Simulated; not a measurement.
# singlet SrF+: levels of theory compared

Wanted: a comparison of 6 runs (B3LYP/STO-3G, BLYP/STO-3G, HSE06/STO-3G, MP2/STO-3G, BCCD(T)/STO-3G, CCSDTQ/STO-3G) of singlet SrF+. 

The calculation is run with an electronic-structure code.

4 further runs of the same task are left out: 4 that didn't finish.

**Experimental background.**

Strontium monofluoride, SrF: experimental values for the molecule

Q: How long is the bond?
A: A reference work gives an equilibrium Sr–F distance of 2.0754 Å for the free radical, from ultraviolet spectroscopy [4]. As an equilibrium distance, it compares directly with the minimum of a calculated potential curve.

Q: How strongly is the molecule bound?
A: The compiled energy for separating SrF into Sr and F atoms is 127 kcal/mol, from thermochemistry [5]. If this is a 0 K value, a static calculation without spin-orbit coupling should lie higher, by roughly 0.7 kcal/mol for zero-point vibration and 0.4 kcal/mol for the spin-orbit lowering of the fluorine atom.

Q: What is its enthalpy of formation?
A: The compiled value for the gas is −288.7 kJ/mol, relative to the elements in their standard states [1], that is, strontium metal and F₂ gas rather than free atoms.

Q: What are the g values of the ²Σ ground state?
A: ESR at 4 K on SrF trapped in a solid neon matrix gave g∥ = 2.0020 and g⊥ = 1.9970 [3]. Another reference work lists the same values as shifts from 2, (20 ± 5) × 10⁻⁴ and (−30 ± 5) × 10⁻⁴ [2]. Calculated shifts are often taken from the free-electron value instead, which is about 0.0023 above 2.

Q: What is the ⁸⁷Sr hyperfine coupling?
A: The same neon-matrix work gave A∥ = 591 MHz and A⊥ = 570 MHz [3]. These are magnitudes; the negative nuclear moment of ⁸⁷Sr makes the calculated constants negative.

Sources

[1] a printed reference work, on thermodynamic data of strontium and its compounds
[2] a printed reference work, on relativistic calculation of molecular electronic g-tensors
[3] a printed reference work, on ESR of matrix-isolated diatomic metal fluoride radicals
[4] a printed reference work, on gas-phase molecular structures of inorganic molecules
[5] a printed reference work, on bond energies and atomization of binary compounds

This is context; the session makes no direct comparison.

## Step 1: Starting point

The species is SrF+ (2 atoms), meant as a singlet with charge +1. As SMILES of the parent species, `[F][Sr]`. The shape is that of a PBE0-D4/def2-TZVP optimisation. That shape belongs to the parent species and isn't relaxed for this state.

Bond lengths: F1–Sr2 2.082 Å.

## Step 2: A single-point energy at B3LYP/STO-3G (run 1)

Contents of job.yaml:

```yaml
crystal:
  periodic: [false, false, false]
  atoms:
    - {symbol: F, position_ang: [0.000000, 0.000000, -0.069330]}
    - {symbol: Sr, position_ang: [-0.000000, -0.000000, 2.012350]}
basis:
  gaussian:
    orbitals: STO-3G
hamiltonian:
  xc: {name: B3LYP}
total_charge: 1
accuracy: high
```

Started as:

```bash
$ dft run job.yaml --threads 1 --pin off --max-ram 3480MiB --events-out events.jsonl --progress --plain --runs-dir runs
```

Standard output:

```text
Warning: RAYON_NUM_THREADS=1 ignored (pool sized by the plan → 1); use --threads N
Functional definition: B3LYP
  name "B3LYP"
  parameter a0 = 0.2
  parameter ax = 0.72
  parameter ac = 0.81
  exchange = (1 - a0 - ax)*slater_x + ax*b88_x + a0*exact_x
  correlation = (1 - ac)*vwn_rpa_c + ac*lyp_c
384 factors; integrals over basis functions are off by at most 4.4e-9 eV
mean field evaluation 1: about -87037.3093 eV, gradient 2.1e1 eV
mean field evaluation 2: about -86760.7191 eV, gradient 1.9e2 eV
mean field evaluation 4: about -87000.5694 eV, gradient 1.2e2 eV
mean field evaluation 8: about -87043.9636 eV, gradient 5.0e-4 eV
mean field -87043.96360939 eV, -3198.8066621274 hartree, gradient 1.2e-8 eV, S^2 0.000000; 0 other end points of the search recorded, 0 dependent functions left out
reference -87043.96363289 eV, -3198.8066629910 hartree; 23, 23 occupied and 4, 4 virtual orbitals, 384 factors
Total energy: -87043.96363289 eV, -3198.8066629910 hartree
```

Run time: 1.5 s. Hardware: 1 thread of Arm Neoverse V1, shared host; peak memory 0.1 GiB.

## Step 3: A single-point energy at BLYP/STO-3G (run 2)

Contents of run.yaml:

```yaml
crystal:
  periodic: [false, false, false]
  atoms:
    - {symbol: F, position_ang: [0.000000, 0.000000, -0.069330]}
    - {symbol: Sr, position_ang: [-0.000000, -0.000000, 2.012350]}
basis:
  gaussian:
    orbitals: STO-3G
total_charge: 1
hamiltonian:
  xc: {name: BLYP}
accuracy: high
```

Started as:

```bash
$ dft run run.yaml --threads 1 --pin off --max-ram 3480MiB --events-out events.jsonl --progress --plain --runs-dir runs
```

Standard output:

```text
Warning: RAYON_NUM_THREADS=1 ignored (pool sized by the plan → 1); use --threads N
Functional definition: BLYP
  name "BLYP"
  parameter beta = 0.0042
  parameter a = 0.04918
  parameter b = 0.132
  parameter c = 0.2533
  parameter d = 0.349
  exchange = b88_x(beta = beta)
  correlation = lyp_c(a = a, b = b, c = c, d = d)
384 factors; integrals over basis functions are off by at most 4.4e-9 eV
mean field evaluation 1: about -87033.2282 eV, gradient 2.2e1 eV
mean field evaluation 2: about -86733.1604 eV, gradient 1.6e2 eV
mean field evaluation 4: about -86979.5461 eV, gradient 1.5e2 eV
mean field evaluation 8: about -87040.9162 eV, gradient 8.1e-2 eV
mean field evaluation 16: about -87012.9372 eV, gradient 4.2e1 eV
mean field -87040.91622923 eV, -3198.6946729723 hartree, gradient 2.1e-8 eV, S^2 0.000000; 0 other end points of the search recorded, 0 dependent functions left out
reference -87040.91626117 eV, -3198.6946741460 hartree; 23, 23 occupied and 4, 4 virtual orbitals, 384 factors
Total energy: -87040.91626117 eV, -3198.6946741460 hartree
```

Wall time 1.3 s (1 thread of Arm Neoverse V1, shared host); peak memory 0.1 GiB.

## Step 4: The energy at HSE06/STO-3G (run 3)

Contents of molecule.yaml:

```yaml
crystal:
  periodic: [false, false, false]
  atoms:
    - {symbol: F, position_ang: [0.000000, 0.000000, -0.069330]}
    - {symbol: Sr, position_ang: [-0.000000, -0.000000, 2.012350]}
basis:
  gaussian: {orbitals: STO-3G}
total_charge: 1
hamiltonian: {xc: {name: HSE06}}
accuracy: high
```

Started as:

```bash
$ dft run molecule.yaml --threads 1 --pin off --max-ram 3480MiB --events-out events.jsonl --progress --plain --runs-dir runs
```

Standard output:

```text
Warning: RAYON_NUM_THREADS=1 ignored (pool sized by the plan → 1); use --threads N
Functional definition: HSE06
  name "HSE06"
  parameter a = 0.25
  parameter omega = 0.11/bohr
  exchange = pbe_x - a*pbe_x_sr(omega) + a*exact_x_sr(omega)
  correlation = pbe_c
384 factors; integrals over basis functions are off by at most 4.4e-9 eV
47 factors; integrals over basis functions are off by at most 1.6e-9 eV
mean field evaluation 1: about -87028.8860 eV, gradient 2.1e1 eV
mean field evaluation 2: about -86755.6965 eV, gradient 1.9e2 eV
mean field evaluation 4: about -86992.1549 eV, gradient 1.2e2 eV
mean field evaluation 8: about -87035.1960 eV, gradient 1.1e-3 eV
mean field -87035.19602421 eV, -3198.4844593151 hartree, gradient 1.0e-8 eV, S^2 0.000000; 0 other end points of the search recorded, 0 dependent functions left out
reference -87035.19602606 eV, -3198.4844593831 hartree; 23, 23 occupied and 4, 4 virtual orbitals, 384 factors
Total energy: -87035.19602606 eV, -3198.4844593831 hartree
```

It took 1.8 s on 1 thread of Arm Neoverse V1, shared host; peak memory 0.1 GiB.

Runs 4 to 5 aren't shown in full; the table further down has their settings and results.

## Step 5: The energy at CCSDTQ/STO-3G (run 6)

Contents of molecule.yaml:

```yaml
crystal:
  periodic: [false, false, false]
  atoms:
    - symbol: F
      position_ang: [0.000000, 0.000000, -0.069330]
    - symbol: Sr
      position_ang: [-0.000000, -0.000000, 2.012350]
basis:
  gaussian:
    orbitals: STO-3G
scf:
  omitted_lower_state_checks: [cluster_reference, increment]
total_charge: 1
correlation:
  method: ccsdtq
  frozen_orbitals: {F: 1, Sr: 14}
accuracy: high
```

Started as:

```bash
$ dft run molecule.yaml --threads 1 --pin off --max-ram 3480MiB --events-out events.jsonl --progress --plain --runs-dir runs
```

Standard output:

```text
Warning: RAYON_NUM_THREADS=1 ignored (pool sized by the plan → 1); use --threads N
[... 12 lines left out ...]
15 core orbitals not correlated: weight in the atoms' cores, before any rotation towards them, 1.000 or more for the frozen orbitals, at most 0.000 for the correlated occupied ones
[... 42 lines left out ...]
Total energy: -86996.71531506 eV, -3197.0703193368 hartree
Checks for a lower state left out: cluster_reference, increment
```

It took 11 s on 1 thread of Arm Neoverse V1, shared host; peak memory 0.47 GiB.

## Step 6: Overview of the runs

```tsv
run	level	frozen core orbitals	energy (Eh)	wall time
1	B3LYP/STO-3G	–	-3198.806663	1.5 s
2	BLYP/STO-3G	–	-3198.694674	1.3 s
3	HSE06/STO-3G	–	-3198.484459	1.8 s
4	MP2/STO-3G	15	-3197.047777	0.26 s
5	BCCD(T)/STO-3G	15	-3197.067339	0.43 s
6	CCSDTQ/STO-3G	15	-3197.070319	11 s
```

## Step 7: Summary of results

| quantity | value |
| --- | --- |
| run 6: total energy | -3197.07032 Eh |
| run 6: correlation energy (15 core orbitals frozen) | -67.0 mEh |
| run 6: T1 diagnostic | 0.050 |

What this shows: Totals of different functionals can't be ranked against each other. In runs 4, 5, 6 the log says that unrestricted orbitals would lower the reference, so the values rest on an unstable closed-shell determinant (other closed-shell runs at this shape may share the fault). In runs 1, 2, 3, 4, 5, 6 the basis is minimal, so the values are rough. In runs 1, 2, 3, 4, 5, 6 relativity is left out where basis or elements ask for it. All runs together took 16 s, the longest 11 s.
